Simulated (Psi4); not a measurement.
**SiH (SMILES [SiH]) at UHF/cc-pVQZ-DK (sfX2C, sweep point 3)**

What is the vertical ionisation energy of SiH at UHF/cc-pVQZ-DK (sfX2C, sweep point 3)? 

Program for the calculation: Psi4 1.11.

**What is known from experiment.**

Silylidyne, SiH: measured properties of the free radical

All values refer to the gas-phase diatomic molecule and, apart from the plasma measurement, describe its ground state. All are taken from reference works.

Electronic spectroscopy gives the rotational constant of the X ²Π state, B_e = 7.500 cm⁻¹ [5]. For ²⁸SiH this constant corresponds to the compiled bond lengths, which are 1.520 Å [2] and 1.521 Å [3].

For the vibration, molecular spectroscopy gives a harmonic wavenumber ω_e of 2045 cm⁻¹ for ²⁸SiH [4], while another compilation has 2041.8 cm⁻¹ [2]. Both are harmonic constants, so they compare directly with a calculated harmonic frequency and not with an anharmonic fundamental.

Laser-induced fluorescence detects the radical in silane or disilane plasmas, where it is excited from X ²Π to A ²Δ at 413 nm [6]. This corresponds to a photon energy of about 3.0 eV.

The compiled dissociation energy D₀ is 3.06 eV [4]. It is counted from the lowest vibrational level, so a well depth calculated without zero-point energy should be larger by roughly 0.13 eV, which far exceeds the last digit quoted.

Compiled thermochemical data give an enthalpy of formation from the elements of 376.6 ± 8.4 kJ/mol at 298 K [1]. That uncertainty, nearly 0.1 eV, limits how closely the value can test a calculated energy.

Sources

[1] a printed reference work, on enthalpies of formation of free radicals
[2] a printed reference work, on ab initio calculations of small molecule properties
[3] a printed reference work, on bond force constants and lengths of diatomic molecules
[4] a printed reference work, on spectroscopic constants of diatomic molecules
[5] a printed reference work, on spectroscopic constants of diatomic molecules
[6] a printed reference work, on laser-induced fluorescence detection of plasma species

This is context; the session makes no direct comparison.

## Step 1: Starting point

SiH: 2 atoms, total charge 0, spin state doublet. As SMILES, `[SiH]`. The coordinates come from a PBE0-D4/def2-TZVP relaxation.

Bond lengths: Si1–H2 1.532 Å.

## Step 2: The energy at UHF/cc-pVQZ-DK (sfX2C, sweep point 3)

The input, job.dat:

```
memory 1.6 GB

molecule m {
  0 2
  Si     0.000000     0.000000    -0.007580
  H      0.000000     0.000000     1.524140
  symmetry c1
}

set {
  basis        cc-pVQZ-DK
  reference    uhf
  puream       true
  scf_type     pk
  maxiter      100
  relativistic x2c
}

energy_value, wavefunction = energy("hf", return_wfn=True)
print_variables()
```

Command:

```
$ psi4 job.dat job.out -n 1
```

job.out:

```text
Psi4 1.11 release

Relativistic analytic gradients are not implemented yet, re-routing to finite differences.

   => Loading Basis Set <=

    Name: CC-PVQZ-DK
    Role: ORBITAL
    Keyword: BASIS

         ---------------------------------------------------------
                                   SCF
                              UHF Reference
                        1 Threads,   1525 MiB Core
         ---------------------------------------------------------

  ==> Geometry <==

    Molecular point group: c1
    Full point group: C_inf_v

    Geometry (in Angstrom), charge = 0, multiplicity = 2:

       Center              X                  Y                   Z               Mass
    ------------   -----------------  -----------------  -----------------  -----------------
         SI           0.000000000000     0.000000000000    -0.053259237182    27.976926534650
         H            0.000000000000     0.000000000000     1.478460762818     1.007825032230

  Running in c1 symmetry.

  Rotational constants: A = ************  B =      7.38622  C =      7.38622 [cm^-1]
  Rotational constants: A = ************  B = 221433.26922  C = 221433.26922 [MHz]
  Nuclear repulsion =    4.836707067466639

  Charge       = 0
  Multiplicity = 2
  Electrons    = 15
  Nalpha       = 8
  Nbeta        = 7

  ==> Algorithm <==

  SCF Algorithm Type is PK.
  DIIS enabled.
  MOM disabled.
  Fractional occupation disabled.
  Guess Type is SAD.
  Energy threshold   = 1.00e-06
  Density threshold  = 1.00e-06
  Integral threshold = 1.00e-12

  ==> Primary Basis <==

  Basis Set: CC-PVQZ-DK
    Blend: CC-PVQZ-DK
    Number of shells: 27
    Number of basis functions: 89
    Number of Cartesian functions: 109
    Spherical Harmonics?: true
    Max angular momentum: 4

   => Loading Basis Set <=

    Name: (CC-PVQZ-DK AUX)
    Role: DECON
    Keyword: BASIS_RELATIVISTIC

  ==> Integral Setup <==

  Using in-core PK algorithm.
   Calculation information:
      Number of atoms:                   2
      Number of AO shells:              27
      Number of primitives:             79
      Number of atomic orbitals:       109
      Number of basis functions:        89

      Integral cutoff                 1.00e-12
      Number of threads:                 1

  Performing in-core PK
  Using 16044030 doubles for integral storage.
  We computed 71631 shell quartets total.
  Whereas there are 71631 unique shell quartets.

  ==> DiskJK: Disk-Based J/K Matrices <==

    J tasked:                  Yes
    K tasked:                  Yes
    wK tasked:                  No
    Memory [MiB]:             1144
    Schwarz Cutoff:          1E-12

 OEINTS: Using relativistic (X2C) overlap, kinetic, and potential integrals.
         ------------------------------------------------------------
         Spin-Free X2C Integrals at the One-Electron Level (SFX2C-1e)
         ------------------------------------------------------------

  ==> X2C Options <==

    Computational Basis: CC-PVQZ-DK
    X2C Basis: (CC-PVQZ-DK AUX)
    The X2C Hamiltonian will be computed in the X2C Basis

    Comparing only 89 out of 119 elements of H_Dirac

    The 1-norm of |H_X2C - H_Dirac| is: 43.373776415125

    WARNING: The X2C and Dirac Hamiltonians have substatially different eigenvalues!
             This is probably caused by the recontraction of the basis set.

  Minimum eigenvalue in the overlap matrix is 1.9654276424E-04.
  Reciprocal condition number of the overlap matrix is 4.0334740915E-05.
    Using symmetric orthogonalization.

  ==> Pre-Iterations <==

  SCF Guess: Superposition of Atomic Densities via on-the-fly atomic UHF (no occupation information).

   -------------------------
    Irrep   Nso     Nmo
   -------------------------
     A         89      89
   -------------------------
    Total      89      89
   -------------------------

  ==> Iterations <==

                        Total Energy        Delta E     RMS |[F,P]|

   @UHF iter SAD:  -289.42680948149592   -2.89427e+02   0.00000e+00
   @UHF iter   1:  -290.03402624689761   -6.07217e-01   1.14064e-03 ADIIS/DIIS
   @UHF iter   2:  -290.04253198347902   -8.50574e-03   3.43607e-04 ADIIS/DIIS
   @UHF iter   3:  -290.04402055938698   -1.48858e-03   1.46152e-04 ADIIS/DIIS
   @UHF iter   4:  -290.04441212675346   -3.91567e-04   4.61998e-05 DIIS
   @UHF iter   5:  -290.04446220455765   -5.00778e-05   1.57958e-05 DIIS
   @UHF iter   6:  -290.04446908335376   -6.87880e-06   8.69589e-06 DIIS
   @UHF iter   7:  -290.04447163978381   -2.55643e-06   3.77137e-06 DIIS
   @UHF iter   8:  -290.04447212914044   -4.89357e-07   7.47173e-07 DIIS
  Energy and wave function converged.

  ==> Post-Iterations <==

   @Spin Contamination Metric:   2.286641586E-02
   @S^2 Expected:                7.500000000E-01
   @S^2 Observed:                7.728664159E-01
   @S   Expected:                5.000000000E-01
   @S   Observed:                5.000000000E-01

    Orbital Energies [Eh]
    ---------------------

    Alpha Occupied:

       1A    -68.972261     2A     -6.180345     3A     -4.262612
       4A     -4.253161     5A     -4.250742     6A     -0.657074
       7A     -0.388846     8A     -0.297098

    Alpha Virtual:

       9A     -0.002607    10A      0.130165    11A      0.179776
      12A      0.205642    13A      0.225575    14A      0.229205
      15A      0.259324    16A      0.263964    17A      0.264871
      18A      0.273253    19A      0.350162    20A      0.514512
      21A      0.708726    22A      0.712916    23A      0.772189
      24A      0.774437    25A      0.774440    26A      0.784427
      27A      0.784544    28A      0.831207    29A      0.831561
      30A      0.835754    31A      0.837439    32A      0.921613
      33A      0.990473    34A      0.996639    35A      1.037933
      36A      1.068669    37A      1.075093    38A      1.183865
      39A      1.394300    40A      1.779561    41A      2.031840
      42A      2.031863    43A      2.082598    44A      2.092147
      45A      2.200186    46A      2.200224    47A      2.209508
      48A      2.211672    49A      2.211873    50A      2.212021
      51A      2.217332    52A      2.230436    53A      2.250420
      54A      2.250438    55A      2.263813    56A      2.264742
      57A      2.308921    58A      2.401531    59A      2.434682
      60A      2.449299    61A      2.611854    62A      2.665590
      63A      2.666535    64A      2.769780    65A      2.776689
      66A      3.232205    67A      3.398845    68A      3.411926
      69A      3.508914    70A      5.076975    71A      5.092888
      72A      6.128193    73A      6.128193    74A      6.368553
      75A      6.368577    76A      6.566512    77A      6.689916
      78A      6.696052    79A      6.947422    80A      7.795500
      81A      8.139558    82A      8.143392    83A      8.359364
      84A      8.359373    85A      8.385637    86A      8.885593
      87A      8.889526    88A      9.180724    89A     11.048383

    Beta Occupied:

       1A    -68.967654     2A     -6.174283     3A     -4.250713
       4A     -4.248828     5A     -4.237223     6A     -0.602374
       7A     -0.366568

    Beta Virtual:

       8A      0.008762     9A      0.049670    10A      0.140262
      11A      0.189424    12A      0.230328    13A      0.234612
      14A      0.265784    15A      0.274509    16A      0.300012
      17A      0.304798    18A      0.306974    19A      0.358800
      20A      0.524125    21A      0.710403    22A      0.731687
      23A      0.778421    24A      0.801412    25A      0.801476
      26A      0.801581    27A      0.801880    28A      0.837118
      29A      0.869335    30A      0.870646    31A      0.871860
      32A      0.930155    33A      1.002560    34A      1.039249
      35A      1.041672    36A      1.070338    37A      1.093783
      38A      1.198202    39A      1.401379    40A      1.783050
      41A      2.040719    42A      2.040982    43A      2.083609
      44A      2.108239    45A      2.212460    46A      2.217901
      47A      2.218042    48A      2.227999    49A      2.233143
      50A      2.233358    51A      2.233562    52A      2.247597
      53A      2.274146    54A      2.275553    55A      2.275647
      56A      2.280351    57A      2.319909    58A      2.408121
      59A      2.434038    60A      2.463370    61A      2.613014
      62A      2.672152    63A      2.674870    64A      2.769794
      65A      2.780277    66A      3.234928    67A      3.399926
      68A      3.421440    69A      3.510978    70A      5.080463
      71A      5.116389    72A      6.128975    73A      6.128975
      74A      6.369686    75A      6.369723    76A      6.567006
      77A      6.689700    78A      6.698303    79A      6.949294
      80A      7.795036    81A      8.138767    82A      8.143611
      83A      8.359244    84A      8.359259    85A      8.388760
      86A      8.885108    87A      8.889967    88A      9.180696
      89A     11.052096

    Final Occupation by Irrep:
              A
    DOCC [     7 ]
    SOCC [     1 ]
    NA   [     8 ]
    NB   [     7 ]

  @UHF Final Energy:  -290.04447212914044

   => Energetics <=

    Nuclear Repulsion Energy =              4.8367070674666390
    One-Electron Energy =                -411.6526012994995085
    Two-Electron Energy =                 116.7714221028924442
    Total Energy =                       -290.0444721291404448

  UHF NO Occupations:
  HONO-2 :    6  A 1.9997484
  HONO-1 :    7  A 1.9887579
  HONO-0 :    8  A 1.0000000
  LUNO+0 :    9  A 0.0112421
  LUNO+1 :   10  A 0.0002516
  LUNO+2 :   11  A 0.0000021
  LUNO+3 :   12  A 0.0000003

Computation Completed

Properties will be evaluated at   0.000000,   0.000000,   0.000000 [a0]

Properties computed using the SCF density matrix

 Multipole Moments:

 ------------------------------------------------------------------------------------
     Multipole            Electronic (a.u.)      Nuclear  (a.u.)        Total (a.u.)
 ------------------------------------------------------------------------------------

 L = 1.  Multiply by 2.5417464519 to convert [e a0] to [Debye]
 Dipole X            :         -0.0000000            0.0000000           -0.0000000
 Dipole Y            :          0.0000000            0.0000000            0.0000000
 Dipole Z            :         -1.3101126            1.3848507            0.0747382
 Magnitude           :                                                    0.0747382

 ------------------------------------------------------------------------------------

	total time  =          2 seconds =       0.03 minutes

  Variable Map:
  ----------------------------------------------------------------------------
  "CURRENT ENERGY"           =>    -290.044472129140
  "CURRENT REFERENCE ENERGY" =>    -290.044472129140
  "DD SOLVATION ENERGY"      =>       0.000000000000
  "HF KINETIC ENERGY"        =>     291.351197245922
  "HF POTENTIAL ENERGY"      =>    -581.395669375062
  "HF TOTAL ENERGY"          =>    -290.044472129140
  "HF VIRIAL RATIO"          =>       1.995514948526
  "NUCLEAR REPULSION ENERGY" =>       4.836707067467
  "ONE-ELECTRON ENERGY"      =>    -411.652601299500
  "PCM POLARIZATION ENERGY"  =>       0.000000000000
  "PE ENERGY"                =>       0.000000000000
  "SCF ITERATION ENERGY"     =>    -290.044472129140
  "SCF ITERATIONS"           =>       8.000000000000
  "SCF TOTAL ENERGY"         =>    -290.044472129140
  "TWO-ELECTRON ENERGY"      =>     116.771422102892

  Array Variable Map:
  ----------------------------------------------------------------------------
  "CURRENT DIPOLE"           =>      -0.000000000000 ... 0.074738169399 1 by 3
  "SCF DIPOLE"               =>      -0.000000000000 ... 0.074738169399 1 by 3
  "SCF TOTAL ENERGIES"       =>    -289.426809481496 ... -290.044472129140 1 by 9

    Psi4 run time: 0:00:02.58
```

Run time: 3.9 s. Hardware: 1 thread of AMD EPYC 7B13 (Zen 3), shared host; peak memory 0.53 GiB.

(Continued in part 2 of 2.)
